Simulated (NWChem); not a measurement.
# One shape, several levels: GeH3F (fluorogermane)

We compute a comparison of 4 runs (B3LYP/aug-cc-pVDZ, B3LYP/cc-pVDZ, r2SCAN/6-311G**, B3LYP/cc-pVTZ) of GeH3F (fluorogermane). 

Program for the calculation: NWChem 7.3.0.

1 further run of the same task is left out (it didn't finish).

**Experimental background.**

Vibrational spectroscopy of the gas gives all six fundamentals of this C₃ᵥ molecule, here as compiled values. The Ge–H stretches lie at 2120.6 cm⁻¹ (ν₁, a₁) and 2131.8 cm⁻¹ (ν₄, e) [1]. The GeH₃ deformations follow at 859.0 cm⁻¹ (ν₂, a₁) and 874.2 cm⁻¹ (ν₅, e), the Ge–F stretch at 689.1 cm⁻¹ (ν₃, a₁) and the GeH₃ rock at 642.5 cm⁻¹ (ν₆, e) [1]. These are observed fundamentals, so they include anharmonicity. It matters most for the Ge–H stretches, where harmonic wavenumbers lie higher by very roughly 70 cm⁻¹.

Microwave and infrared spectroscopy together give a Ge–F bond length of 1.732 Å in the gas, also a compiled value [2]. Zero-point motion generally makes a bond length derived from rotational constants slightly longer than the equilibrium one, here by perhaps a few thousandths of an ångström.

Photoelectron spectroscopy of the gas gives a compiled vertical ionisation energy of 12.3 eV for the 2e orbital [3]. The label counts valence orbitals only, since an all-electron numbering would also include e orbitals of the germanium core. The matching calculated quantity is the energy difference between cation and neutral molecule, both at the neutral geometry; an adiabatic value would also include the relaxation of the cation.

Sources

[1] a printed reference work, on vibrational frequencies of small polyatomic molecules
[2] a printed reference work, on gas-phase molecular structures, bond lengths and angles
[3] a printed reference work, on photoelectron ionization energies of small inorganic molecules

The runs below aren't set against these values.

**1. The molecule**

GeH3F: 5 atoms, total charge 0, spin state singlet. As SMILES, `[F][GeH3]`. Geometry: relaxed at PBE0-D4/def2-TZVP.

Bond lengths: F1–Ge2 1.742 Å, Ge2–H3 1.533 Å, Ge2–H4 1.533 Å, Ge2–H5 1.533 Å. Angles: F1–Ge2–H3 106.2°, F1–Ge2–H4 106.2°, F1–Ge2–H5 106.3°, H3–Ge2–H4 112.5°, H3–Ge2–H5 112.5°, H4–Ge2–H5 112.5°.

**2. Energy and forces at B3LYP/aug-cc-pVDZ (run 1)**

work.xyz reads:

```xyz
5
FGeH3
F     -1.046500     0.474300     1.162200
Ge     0.068200    -0.041600    -0.072800
H      1.331000    -0.512000     0.658600
H     -0.627800    -1.178000    -0.831200
H      0.325100     1.183600    -0.958100
```

work.nw reads:

```
start work
title "FGeH3"
memory 2200 mb
geometry units angstroms noautosym nocenter noautoz
 load format xyz work.xyz
end
basis spherical bse
 * library aug-cc-pVDZ
end
dft
 xc b3lyp
 grid fine
 convergence energy 1e-08
 iterations 100
 mulliken
 print low
end
task dft gradient
```

Run with:

```sh
nwchem work.nw > work.out
```

Standard output:

```text
[...]
 d= 0,ls=0.0,diis     1  -2178.6395589905 -2.31D+03  1.50D-02  5.06D-01     7.6
[...]
 d= 0,ls=0.0,diis     8  -2178.6996606178  6.55D-11  4.01D-07  4.87D-09    37.4
         Total DFT energy =    -2178.699660617805
      One electron energy =    -3287.130165732480
           Coulomb energy =     1072.377796110331
    Exchange-Corr. energy =      -90.646330108938
 Nuclear repulsion energy =      126.699039113282
[...]
      Total Density - Mulliken Population Analysis
     ---------------------------------------------
    Atom       Charge   Shell Charges
 -----------   ------   -------------------------------------------------------
    1 F    9     9.60   2.01  0.89  1.03  0.14  3.32  2.04  0.16  0.00  0.01
    2 Ge  32    31.99   2.00  2.00  2.03  0.91  0.48  0.03  6.00  6.01  1.41  0.89  0.01  9.92  0.25  0.05
    3 H    1     0.80   0.73  0.08 -0.01  0.01 -0.01
    4 H    1     0.80   0.73  0.08 -0.01  0.01 -0.01
    5 H    1     0.80   0.73  0.08 -0.01  0.01 -0.01
[...]
                         DFT ENERGY GRADIENTS
    atom               coordinates                        gradient
                 x          y          z           x          y          z
   1 F      -1.977598   0.896297   2.196240    0.011385  -0.005278  -0.012608
   2 Ge      0.128879  -0.078613  -0.137572   -0.010660   0.004965   0.011806
   3 H       2.515225  -0.967540   1.244574   -0.001468   0.000531  -0.001013
   4 H      -1.186370  -2.226097  -1.570740    0.000956   0.001345   0.000832
   5 H       0.614350   2.236680  -1.810546   -0.000213  -0.001562   0.000984
 Task  times  cpu:       63.4s     wall:       63.4s
 Total times  cpu:       63.4s     wall:       63.4s
```

It took 64 s on 1 thread of Intel Xeon Platinum 8559C (Emerald Rapids), shared host; peak memory 0.12 GiB.

**3. Energy and gradient at B3LYP/cc-pVDZ (run 2)**

job.nw reads:

```
START job
memory 2200 mb
GEOMETRY units angstroms noautosym nocenter noautoz
F     -1.046500     0.474300     1.162200
Ge     0.068200    -0.041600    -0.072800
H      1.331000    -0.512000     0.658600
H     -0.627800    -1.178000    -0.831200
H      0.325100     1.183600    -0.958100
END
BASIS "ao basis" spherical bse
* library cc-pVDZ
END
DFT
xc b3lyp
grid fine
convergence energy 1e-08
maxiter 100
mulliken
noprint "final vectors analysis"
END
TASK dft gradient
```

Run with:

```sh
nwchem job.nw > job.out
```

Standard output:

```text
[...]
          Wavefunction type:  closed shell.
          No. of atoms     :     5
          No. of electrons :    44
[...]
          Charge           :     0
          Spin multiplicity:     1
[...]
          AO basis - number of functions:    56
[...]
              XC Information
              --------------
                         B3LYP Method XC Potential
                     Hartree-Fock (Exact) Exchange  0.200
                        Slater Exchange Functional  0.800 local
                    Becke 1988 Exchange Functional  0.720 non-local
              Lee-Yang-Parr Correlation Functional  0.810
                  VWN I RPA Correlation Functional  0.190 local
[...]
 d= 0,ls=0.0,diis     1  -2178.6239719581 -2.31D+03  2.13D-02  4.78D-01     5.2
[...]
 d= 0,ls=0.0,diis     8  -2178.6821773148 -6.23D-11  2.88D-07  8.36D-10    24.4
         Total DFT energy =    -2178.682177314813
      One electron energy =    -3287.476278744031
           Coulomb energy =     1072.773577917891
    Exchange-Corr. energy =      -90.678515601955
 Nuclear repulsion energy =      126.699039113282
[...]
      Total Density - Mulliken Population Analysis
     ---------------------------------------------
    Atom       Charge   Shell Charges
 -----------   ------   -------------------------------------------------------
    1 F    9     9.38   2.01  0.89  1.04  3.33  2.12  0.00
    2 Ge  32    31.40   2.00  2.00  2.02  0.92  0.32  6.00  6.00  1.40  0.55  9.92  0.27
    3 H    1     1.07   0.72  0.35  0.01
    4 H    1     1.07   0.72  0.35  0.01
    5 H    1     1.07   0.72  0.35  0.01
[...]
  wavefunction    = closed shell
                         DFT ENERGY GRADIENTS
    atom               coordinates                        gradient
                 x          y          z           x          y          z
   1 F      -1.977598   0.896297   2.196240    0.009754  -0.004524  -0.010801
   2 Ge      0.128879  -0.078613  -0.137572   -0.006848   0.003200   0.007582
   3 H       2.515225  -0.967540   1.244574   -0.002601   0.001009  -0.000633
   4 H      -1.186370  -2.226097  -1.570740    0.000628   0.002097   0.001824
   5 H       0.614350   2.236680  -1.810546   -0.000932  -0.001781   0.002028
[...]
```

It took 38 s on 1 thread of Intel Xeon Platinum 8559C (Emerald Rapids), shared host; peak memory 0.12 GiB.

Run 3 isn't shown in full; the table further down has it.

**4. Energy and forces at B3LYP/cc-pVTZ (run 4)**

fgeh3.nw reads:

```
start fgeh3
memory stack 880 mb heap 220 mb global 1100 mb

geometry noautosym nocenter noautoz
  F     -1.046500     0.474300     1.162200
  Ge     0.068200    -0.041600    -0.072800
  H      1.331000    -0.512000     0.658600
  H     -0.627800    -1.178000    -0.831200
  H      0.325100     1.183600    -0.958100
end

basis spherical bse
  F library cc-pVTZ
  Ge library cc-pVTZ
  H library cc-pVTZ
end

dft
  xc b3lyp
  grid fine
  convergence energy 1e-08
  iterations 100
  mulliken
  noprint "final vectors analysis"
end

task dft gradient
```

Run with:

```sh
nwchem fgeh3.nw > fgeh3.out
```

Standard output:

```text
[...]
          Wavefunction type:  closed shell.
          No. of atoms     :     5
          No. of electrons :    44
[...]
          Charge           :     0
          Spin multiplicity:     1
[...]
          AO basis - number of functions:   115
[...]
              XC Information
              --------------
                         B3LYP Method XC Potential
                     Hartree-Fock (Exact) Exchange  0.200
                        Slater Exchange Functional  0.800 local
                    Becke 1988 Exchange Functional  0.720 non-local
              Lee-Yang-Parr Correlation Functional  0.810
                  VWN I RPA Correlation Functional  0.190 local
[...]
 d= 0,ls=0.0,diis     1  -2178.7349571792 -2.31D+03  7.31D-03  7.09D-01    17.4
[...]
 d= 0,ls=0.0,diis     8  -2178.8007418064  6.14D-09  1.42D-06  1.94D-07    86.1
         Total DFT energy =    -2178.800741806444
      One electron energy =    -3288.280396628225
           Coulomb energy =     1073.483250490622
    Exchange-Corr. energy =      -90.702634782124
 Nuclear repulsion energy =      126.699039113282
[...]
      Total Density - Mulliken Population Analysis
     ---------------------------------------------
    Atom       Charge   Shell Charges
 -----------   ------   -------------------------------------------------------
    1 F    9     9.38   1.94  0.28  1.04  0.65  1.59  2.36  1.52  0.00  0.01  0.00
    2 Ge  32    31.38   2.00  2.01  1.96  0.44  0.71  0.15  6.00  5.81  0.52  1.27  0.23  9.56  0.52  0.14  0.05
    3 H    1     1.08   0.24  0.53  0.28  0.00  0.01  0.00
    4 H    1     1.08   0.24  0.53  0.28  0.00  0.01  0.00
    5 H    1     1.08   0.24  0.53  0.28  0.00  0.01  0.00
[...]
  wavefunction    = closed shell
                         DFT ENERGY GRADIENTS
    atom               coordinates                        gradient
                 x          y          z           x          y          z
   1 F      -1.977598   0.896297   2.196240    0.003069  -0.001429  -0.003395
   2 Ge      0.128879  -0.078613  -0.137572   -0.002806   0.001327   0.003100
   3 H       2.515225  -0.967540   1.244574   -0.000009   0.000007   0.000185
   4 H      -1.186370  -2.226097  -1.570740   -0.000171  -0.000057   0.000063
   5 H       0.614350   2.236680  -1.810546   -0.000083   0.000153   0.000047
[...]
```

Run time: 2.3 min. Hardware: 1 thread of Intel Xeon Platinum 8559C (Emerald Rapids), shared host; peak memory 0.14 GiB.

**5. Overview of the runs**

| run | level | task | energy (Eh) | largest force (eV/Å) | wall time |
| --- | --- | --- | --- | --- | --- |
| 1 | B3LYP/aug-cc-pVDZ | gradient | -2178.699661 | 0.915 | 64 s |
| 2 | B3LYP/cc-pVDZ | gradient | -2178.682177 | 0.784 | 38 s |
| 3 | r2SCAN/6-311G** | energy | -2178.602706 | – | 12 s |
| 4 | B3LYP/cc-pVTZ | gradient | -2178.800742 | 0.247 | 2.3 min |

**6. What came out**

| quantity | value |
| --- | --- |
| run 4: total energy | -2178.80074 Eh |
| run 4: dipole moment | 2.09 D |
| run 4: largest force on an atom | 0.247 eV/Å |

Over runs 2, 3, 4 the dipole moment (its size) runs from 2.09 D (B3LYP/cc-pVTZ) to 2.18 D (r2SCAN/6-311G**). The two ends differ in method and basis. Totals of different functionals can't be ranked against each other. All runs together took 4.2 min, the longest 2.3 min.
